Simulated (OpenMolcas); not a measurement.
# P2 (diphosphorus) at PW91/STO-3G

Aim: the vertical singlet–triplet gap of P2 (diphosphorus) at PW91/STO-3G, from 2 runs. 

The calculation is run with OpenMolcas 26.06.

**What is known from experiment.**

Diphosphorus, P₂: measured properties of the free molecule

All the values here are for P₂ in the gas and are taken from reference works.

Spectroscopy gives the geometry and the vibration of the molecule in its electronic ground state, X ¹Σg⁺. Ultraviolet spectroscopy puts the equilibrium P–P distance at 1.8931 Å [8]. Other compiled equilibrium distances are 1.8939 Å [5] and 1.89 Å [7], so the two more closely quoted lengths differ by 0.0008 Å. The harmonic vibrational constant ωₑ is given as 780.89 cm⁻¹ [5] and 780.8 cm⁻¹ [7]. Both are harmonic constants, to be compared with a calculated harmonic frequency; the observed fundamental lies a few cm⁻¹ lower because the bond is anharmonic.

Ionisation of the neutral molecule requires 10.53 eV [9] or 10.56 eV [7], a difference of 0.03 eV.

For dissociation into two phosphorus atoms, the energy D₀ of the ground state is 5.031 eV [5]. A second compilation gives a dissociation energy of 5.03 eV [6], and a third gives a P–P bond energy of 117 kcal/mol [4], or about 5.1 eV. D₀ is counted from the lowest vibrational level, so the well depth from a static calculation has to be reduced by the zero-point energy, about 0.05 eV, before the two are compared.

Thermochemical data give the enthalpy of formation of the gas from white phosphorus. The compiled values are 144.0 ± 2 kJ/mol at 298.15 K [3] and 143.65 ± 2.1 kJ/mol [1], which agree well within their uncertainties. An older value, 33.82 kcal/mol at 298.15 K [2], is lower by roughly 2 kJ/mol. White phosphorus is not the most stable form of the element, and a calculation that takes black phosphorus as its reference should give a larger enthalpy of formation.

Sources

[1] a printed reference work, on standard thermodynamic properties of minerals and elements
[2] a printed reference work, on heats and free energies of formation of compounds
[3] a printed reference work, on standard thermochemical values of elements and compounds
[4] a printed reference work, on lone pairs, electronegativity and diatomic bond energies
[5] a printed reference work, on spectroscopic constants of diatomic molecules
[6] a printed reference work, on electron affinities and diatomic molecule dissociation energies
[7] a printed reference work, on atomic polarizabilities and spectroscopic constants of diatomic molecules
[8] a printed reference work, on gas-phase molecular structures of inorganic molecules
[9] a printed reference work, on ionic radii, ionisation potentials and electron affinities

The runs below aren't set against these values.

**1. Starting point**

The species is P2 (2 atoms), meant as a singlet with charge 0. SMILES: `P#P`. The bond length is the measured one.

Bond lengths: P1–P2 1.893 Å.

**2. Energy and gradient at PW91/STO-3G**

The input, geom.xyz:

```xyz
2

P      0.000000     0.000000     0.000000
P      0.000000     0.000000     1.893400
```

The input, job.inp:

```
* P2 Kohn-Sham DFT
>>> EXPORT MOLCAS_PRINT=2

&GATEWAY
  BasLib=$CurrDir
  Coord=geom.xyz
  Basis=STO-3G
  Group=NoSym

&SEWARD

&SCF
  KSDFT=2
  1.0 GGA_X_PW91
  1.0 GGA_C_PW91
  PrOrbitals=0

&ALASKA
```

The basis set STO-3G is read from a file made from the Basis Set Exchange's data (not shown).

Command:

```sh
$ export MOLCAS_MEM=1860
$ pymolcas job.inp > job.log
```

Log:

```text
--- Start Module: gateway ---
[...]
--- Stop Module: gateway /rc=_RC_ALL_IS_WELL_ ---
[...]
      Basis functions           18
[...]
--- Start Module: scf ---
[...]
       Convergence after   7 Iterations
[...]
::    Total KS-DFT energy                            -674.8712744866
[...]
      Total spin, S                                     0.0000000000
[...]
      Total electronic charge=   30.000000
      Total            charge=   -0.000000
[...]
      Dipole Moment (debye):
      Origin of the operator (angstrom)=    0.0000    0.0000    0.9467
                   X=  1.1923E-15               Y= -6.9651E-16               Z= -3.0580E-09           Total=  3.0580E-09
      Quadrupole Moment (debye*angstrom):
[...]
--- Stop Module: scf /rc=_RC_ALL_IS_WELL_ ---
--- Start Module: alaska ---
[...]
 *              Molecular gradients               *
 **************************************************
  Irreducible representation: a
 ------------------------------------------------------------------------------------------
                              X                       Y                       Z
 ------------------------------------------------------------------------------------------
  P1               -7.19644715332895E-17   -8.20666332791583E-17   -1.13943351022137E-02
  P2                7.60624136233833E-17    7.38233053277570E-17    1.13943351022137E-02
 ------------------------------------------------------------------------------------------
--- Stop Module: alaska /rc=_RC_ALL_IS_WELL_ ---
[...]
```

Wall time 2.3 s (1 thread of Arm Neoverse V1, shared host); peak memory 0.37 GiB.

**3. The triplet at the same level**

geom.xyz is that of step 2.

The input, job.inp:

```
&GATEWAY
 BasLib = $CurrDir
 Coord = geom.xyz
 Basis = STO-3G
 Group = NoSym

&SEWARD

&SCF
 UHF
 Spin = 3
 KSDFT = 2
 1.0 GGA_X_PW91
 1.0 GGA_C_PW91
 PrOrbitals = 0

&ALASKA
```

The basis set STO-3G is read from a file made from the Basis Set Exchange's data (not shown).

Command:

```sh
$ export MOLCAS_MEM=1860
$ pymolcas job.inp > job.log
```

Log:

```text
--- Start Module: gateway ---
[...]
--- Stop Module: gateway /rc=_RC_ALL_IS_WELL_ ---
[...]
      Basis functions           18
[...]
--- Start Module: scf ---
[...]
       Convergence after  23 Iterations
[...]
::    Total KS-DFT energy                            -674.7429348928
[...]
      Total spin, S                                     1.0001932934
[...]
      Total electronic charge=   30.000000
      Total            charge=   -0.000000
[...]
      Dipole Moment (debye):
      Origin of the operator (angstrom)=    0.0000    0.0000    0.9467
                   X= -1.5799E-15               Y=  4.7011E-15               Z= -5.3941E-08           Total=  5.3941E-08
      Quadrupole Moment (debye*angstrom):
[...]
--- Stop Module: scf /rc=_RC_ALL_IS_WELL_ ---
[...]
--- Start Module: alaska ---
[...]
 *              Molecular gradients               *
 **************************************************
  Irreducible representation: a
 ------------------------------------------------------------------------------------------
                              X                       Y                       Z
 ------------------------------------------------------------------------------------------
  P1                9.00440402202264E-18    4.43535886986609E-17    1.31597984183891E-01
  P2               -1.35716056736175E-17   -4.21987401895682E-17   -1.31597984183891E-01
 ------------------------------------------------------------------------------------------
--- Stop Module: alaska /rc=_RC_ALL_IS_WELL_ ---
[...]
```

Run time: 3.9 s. Hardware: 1 thread of Arm Neoverse V1, shared host; peak memory 0.37 GiB.

**4. Summary of results**

Level: PW91/STO-3G.

```
                                        quantity          value
                           singlet: total energy  -674.87127 Eh
                          singlet: dipole moment         0.00 D
                            singlet: HOMO energy       -3.00 eV
                            singlet: LUMO energy        1.45 eV
                          singlet: HOMO–LUMO gap        4.45 eV
               singlet: largest force on an atom     0.586 eV/Å
                           triplet: total energy  -674.74293 Eh
                          triplet: dipole moment         0.00 D
     triplet: HOMO energy (highest over α and β)        0.51 eV
                                   triplet: ⟨S²⟩          2.001
               triplet: largest force on an atom     6.767 eV/Å
vertical energy of the triplet above the singlet       3.492 eV
```

**Reading.** At this shape the triplet lies 3.49 eV (81 kcal/mol) above the singlet. The largest force (singlet) is 0.59 eV/Å: the shape isn't a stationary point for this species at this level. In a minimal basis such a difference can be off by several eV, whatever the method.
